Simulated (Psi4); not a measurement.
**TPSSh/cc-pVDZ (density fitting, sweep point 3) run of Cl4Si (tetrachlorosilane)**

We compute a single-point energy of Cl4Si (tetrachlorosilane). Input form: a Python script.

Program for the calculation: Psi4 1.11.

**Experimental background.**

Silicon tetrachloride is a tetrahedral molecule, described here in the gas phase by values compiled in reference works, which serve for orientation rather than as fine tests. The Si–Cl bond length is 202.0 pm [5].

Photoelectron spectroscopy of the valence shell gives an adiabatic ionisation energy of 11.79 ± 0.01 eV for the 1t₁ orbital [1]. The vertical value for the same orbital is 12.12 ± 0.02 eV [1], which is 0.33 eV higher, so the two should not be interchanged in a comparison. Further vertical energies include 13.03 ± 0.03 eV for 3t₂, 15.27 ± 0.01 eV for 2t₂ and 18.10 ± 0.02 eV for 2a₁ [1].

In the core region, the Si 2p binding energy of the gas is 110.3 eV, also from photoelectron spectroscopy [7]. Spin–orbit coupling, absent from a scalar-relativistic calculation, places 2p₃/₂ roughly 0.2 eV below the weighted mean of the Si 2p level and 2p₁/₂ roughly 0.4 eV above it.

The compiled vibrational frequencies are 150 cm⁻¹ for the doubly degenerate bend, 221 cm⁻¹ for the triply degenerate bend and 424 cm⁻¹ for the symmetric stretch [8]. For the triply degenerate stretch the same compilation gives 608 cm⁻¹ [8], an older value that is low beside the usual gas-phase one near 620 cm⁻¹.

The enthalpy of formation of the gas from the elements is tabulated as −657.0 kJ/mol [2] and as −662.75 kJ/mol [3], a difference of 5.75 kJ/mol. An older compiled value at 298.15 K, −150 ± 1 kcal/mol [4], is about 30 to 35 kJ/mol less negative than these, well outside its stated uncertainty, and is doubtful.

The tabulated mean Si–Cl bond energy is 381 kJ/mol [6], which is low beside the mean of roughly 400 kJ/mol that follows from the first two formation enthalpies above. It is also well below the energy needed to remove the first chlorine atom from SiCl₄ and is not to be compared with a calculated first dissociation energy.

Sources

[1] a printed reference work, on photoelectron ionization energies of small inorganic molecules
[2] a printed reference work, on standard thermodynamic data of inorganic and organic substances
[3] a printed reference work, on thermochemical and exergy tables of inorganic chemicals
[4] a printed reference work, on thermodynamic tables of gaseous halides and elements
[5] a printed reference work, on bond lengths and angles of period 3 molecules
[6] a printed reference work, on properties and production of silicon halides
[7] a printed reference work, on core-level binding energies from photoelectron spectroscopy
[8] a printed reference work, on molecular constants of gaseous chlorine compounds

This is context; the session makes no direct comparison.

### 1 Starting point

Cl4Si has 5 atoms, charge 0, and is taken as a singlet. SMILES: `Cl[Si](Cl)(Cl)Cl`. The coordinates come from a PBE0-D4/def2-TZVP relaxation.

Bond lengths: Cl1–Si2 2.021 Å, Si2–Cl3 2.022 Å, Si2–Cl4 2.022 Å, Si2–Cl5 2.021 Å. Angles: Cl1–Si2–Cl3 109.5°, Cl1–Si2–Cl4 109.5°, Cl1–Si2–Cl5 109.5°, Cl3–Si2–Cl4 109.5°, Cl3–Si2–Cl5 109.5°, Cl4–Si2–Cl5 109.5°.

### 2 A single-point energy at TPSSh/cc-pVDZ (density fitting, sweep point 3)

The input, job.py:

```python
import psi4

psi4.set_memory(1600000000)
psi4.set_num_threads(1)
psi4.set_output_file('psi4.out', False)

m = psi4.geometry("""
Cl    -0.962600    -0.087600     1.762300
Si     0.010000    -0.014700    -0.008300
Cl     1.655400    -1.185900     0.078100
Cl    -1.212100    -0.676900    -1.476100
Cl     0.559300     1.891400    -0.397500
symmetry c1
""")

psi4.set_options({
    'basis': 'cc-pVDZ',
    'scf_type': 'df',
    'scf_initial_accelerator': 'none',
})

e_tot = psi4.energy("tpssh", molecule=m)
print('E =', round(e_tot, 9))
```

Run with:

```bash
$ python job.py
```

psi4.out:

```text
Psi4 1.11 release

   => Loading Basis Set <=

    Name: CC-PVDZ
    Role: ORBITAL
    Keyword: BASIS

         ---------------------------------------------------------
                                   SCF
                              RKS Reference
                        1 Threads,   1525 MiB Core
         ---------------------------------------------------------

  ==> Geometry <==

    Molecular point group: c1
    Full point group: C1

    Geometry (in Angstrom), charge = 0, multiplicity = 1:

       Center              X                  Y                   Z               Mass
    ------------   -----------------  -----------------  -----------------  -----------------
         CL          -0.972600000000    -0.072858333791     1.770600000000    34.968852682000
         SI          -0.000000000000     0.000041666209     0.000000000000    27.976926534650
         CL           1.645400000000    -1.171158333791     0.086400000000    34.968852682000
         CL          -1.222100000000    -0.662158333791    -1.467800000000    34.968852682000
         CL           0.549300000000     1.906141666209    -0.389200000000    34.968852682000

  Running in c1 symmetry.

  Rotational constants: A =      0.04424  B =      0.04424  C =      0.04424 [cm^-1]
  Rotational constants: A =   1326.27507  B =   1326.24650  C =   1326.21067 [MHz]
  Nuclear repulsion =  527.177977359409056

  Charge       = 0
  Multiplicity = 1
  Electrons    = 82
  Nalpha       = 41
  Nbeta        = 41

  ==> Algorithm <==

  SCF Algorithm Type is DF.
  DIIS enabled.
  MOM disabled.
  Fractional occupation disabled.
  Guess Type is SAD.
  Energy threshold   = 1.00e-06
  Density threshold  = 1.00e-06
  Integral threshold = 1.00e-12

  ==> Primary Basis <==

  Basis Set: CC-PVDZ
    Blend: CC-PVDZ
    Number of shells: 40
    Number of basis functions: 90
    Number of Cartesian functions: 95
    Spherical Harmonics?: true
    Max angular momentum: 2

  ==> DFT Potential <==

   => LibXC <=

    Version 7.1.2

   => Composite Functional: TPSSH <=

    TPSSh Hyb-GGA Exchange-Correlation Functional

    Deriv               =              1
    GGA                 =           TRUE
    Meta                =           TRUE

    Exchange Hybrid     =           TRUE
    MP2 Hybrid          =          FALSE

   => Exchange Functionals <=

    0.9000   Tao, Perdew, Staroverov & Scuseria

   => Exact (HF) Exchange <=

    0.1000               HF

   => Correlation Functionals <=

    1.0000   Tao, Perdew, Staroverov & Scuseria

   => LibXC Density Thresholds  <==

    XC_HYB_MGGA_XC_TPSSH:  1.00E-15

   => Molecular Quadrature <=

    Radial Scheme          =       TREUTLER
    Pruning Scheme         =           NONE
    Nuclear Scheme         =       TREUTLER

    Blocking Scheme        =         OCTREE
    BS radius alpha        =              1
    Pruning alpha          =              1
    Radial Points          =             75
    Spherical Points       =            302
    Total Points           =         104122
    Total Blocks           =            860
    Max Points             =            256
    Max Functions          =             90
    Weights Tolerance      =       1.00E-15

   => Loading Basis Set <=

    Name: (CC-PVDZ AUX)
    Role: JKFIT
    Keyword: DF_BASIS_SCF

  ==> Integral Setup <==

  DFHelper Memory: AOs need 0.037 GiB; user supplied 0.527 GiB.
  SCF_SUBTYPE=INCORE selected. In-core MEM_DF algorithm will be used.
  Using in-core AOs.

  ==> MemDFJK: Density-Fitted J/K Matrices <==

    J tasked:                   Yes
    K tasked:                   Yes
    wK tasked:                   No
    Memory [MiB]:               539
    Algorithm:                 Core
    Schwarz Cutoff:           1E-12
    Mask sparsity (%):       0.0000
    Fitting Condition:        1E-10

   => Auxiliary Basis Set <=

  Basis Set: (CC-PVDZ AUX)
    Blend: CC-PVDZ-JKFIT
    Number of shells: 180
    Number of basis functions: 560
    Number of Cartesian functions: 650
    Spherical Harmonics?: true
    Max angular momentum: 3

  Cached 100.0% of DFT collocation blocks in 0.590 [GiB].

  Minimum eigenvalue in the overlap matrix is 1.1819151420E-02.
  Reciprocal condition number of the overlap matrix is 3.4515353420E-03.
    Using symmetric orthogonalization.

  ==> Pre-Iterations <==

  SCF Guess: Superposition of Atomic Densities via on-the-fly atomic UHF (no occupation information).

   -------------------------
    Irrep   Nso     Nmo
   -------------------------
     A         90      90
   -------------------------
    Total      90      90
   -------------------------

  ==> Iterations <==

                           Total Energy        Delta E     RMS |[F,P]|

   @DF-RKS iter SAD: -2130.80180820042415   -2.13080e+03   0.00000e+00
   @DF-RKS iter   1: -2130.52419152511493    2.77617e-01   3.43643e-03 DIIS
   @DF-RKS iter   2: -2130.54851540533855   -2.43239e-02   2.52363e-03 DIIS
   @DF-RKS iter   3: -2130.57519939218355   -2.66840e-02   1.32507e-04 DIIS
   @DF-RKS iter   4: -2130.57524746285662   -4.80707e-05   8.36692e-05 DIIS
   @DF-RKS iter   5: -2130.57528083556372   -3.33727e-05   5.08360e-06 DIIS
   @DF-RKS iter   6: -2130.57528094258760   -1.07024e-07   5.10309e-07 DIIS
  Energy and wave function converged.

  ==> Post-Iterations <==

   Electrons on quadrature grid:
      Ntotal   =   82.0000138948 ; deviation = 1.389e-05

    Orbital Energies [Eh]
    ---------------------

    Doubly Occupied:

       1A   -101.410939     2A   -101.410938     3A   -101.410936
       4A   -101.410932     5A    -66.159780     6A     -9.404624
       7A     -9.404575     8A     -9.404574     9A     -9.404570
      10A     -7.150903    11A     -7.150898    12A     -7.150897
      13A     -7.150895    14A     -7.143776    15A     -7.143775
      16A     -7.143767    17A     -7.143767    18A     -7.143766
      19A     -7.143764    20A     -7.143762    21A     -7.143756
      22A     -5.365792    23A     -3.714230    24A     -3.714229
      25A     -3.714223    26A     -0.877726    27A     -0.828609
      28A     -0.828605    29A     -0.828601    30A     -0.538460
      31A     -0.438046    32A     -0.438043    33A     -0.438041
      34A     -0.362688    35A     -0.362687    36A     -0.351529
      37A     -0.351525    38A     -0.351524    39A     -0.321790
      40A     -0.321788    41A     -0.321786

    Virtual:

      42A     -0.034081    43A      0.017479    44A      0.017482
      45A      0.017495    46A      0.194199    47A      0.238040
      48A      0.238054    49A      0.238061    50A      0.238479
      51A      0.238489    52A      0.331946    53A      0.331953
      54A      0.331955    55A      0.482670    56A      0.499112
      57A      0.499114    58A      0.542646    59A      0.542651
      60A      0.542655    61A      0.580701    62A      0.580706
      63A      0.580712    64A      0.645206    65A      0.645214
      66A      0.645218    67A      0.680239    68A      0.680247
      69A      0.680255    70A      0.690794    71A      0.690803
      72A      0.722954    73A      0.722956    74A      0.722971
      75A      0.748735    76A      0.748741    77A      0.748749
      78A      0.797288    79A      0.797302    80A      0.797313
      81A      0.865337    82A      0.991937    83A      0.991940
      84A      0.991989    85A      0.996283    86A      0.996304
      87A      1.281062    88A      1.281069    89A      1.281081
      90A      1.320539

    Final Occupation by Irrep:
              A
    DOCC [    41 ]
    NA   [    41 ]
    NB   [    41 ]

  @DF-RKS Final Energy: -2130.57528094258760

   => Energetics <=

    Nuclear Repulsion Energy =            527.1779773594090557
    One-Electron Energy =               -3993.8122070215613348
    Two-Electron Energy =                1457.1666508598607379
    DFT Exchange-Correlation Energy =    -121.1077021402957712
    Empirical Dispersion Energy =           0.0000000000000000
    VV10 Nonlocal Energy =                  0.0000000000000000
    Total Energy =                      -2130.5752809425875967

Computation Completed

Properties will be evaluated at   0.000000,   0.000000,   0.000000 [a0]

Properties computed using the SCF density matrix

 Multipole Moments:

 ------------------------------------------------------------------------------------
     Multipole            Electronic (a.u.)      Nuclear  (a.u.)        Total (a.u.)
 ------------------------------------------------------------------------------------

 L = 1.  Multiply by 2.5417464519 to convert [e a0] to [Debye]
 Dipole X            :         -0.0000806            0.0000000           -0.0000806
 Dipole Y            :          0.0000347            0.0000314            0.0000662
 Dipole Z            :          0.0000739            0.0000000            0.0000739
 Magnitude           :                                                    0.0001278

 ------------------------------------------------------------------------------------

	total time  =          6 seconds =       0.10 minutes
```

Standard output:

```text
E = -2130.575280943
```

Run time: 6.3 s. Hardware: 1 thread of Intel Xeon 6975P-C (Granite Rapids), shared host; peak memory 0.86 GiB.

### 3 What came out

Level: TPSSh/cc-pVDZ (density fitting, sweep point 3).

```
     quantity           value
 total energy  -2130.57528 Eh
dipole moment          0.00 D
  HOMO energy        -8.76 eV
  LUMO energy        -0.93 eV
HOMO–LUMO gap         7.83 eV
```
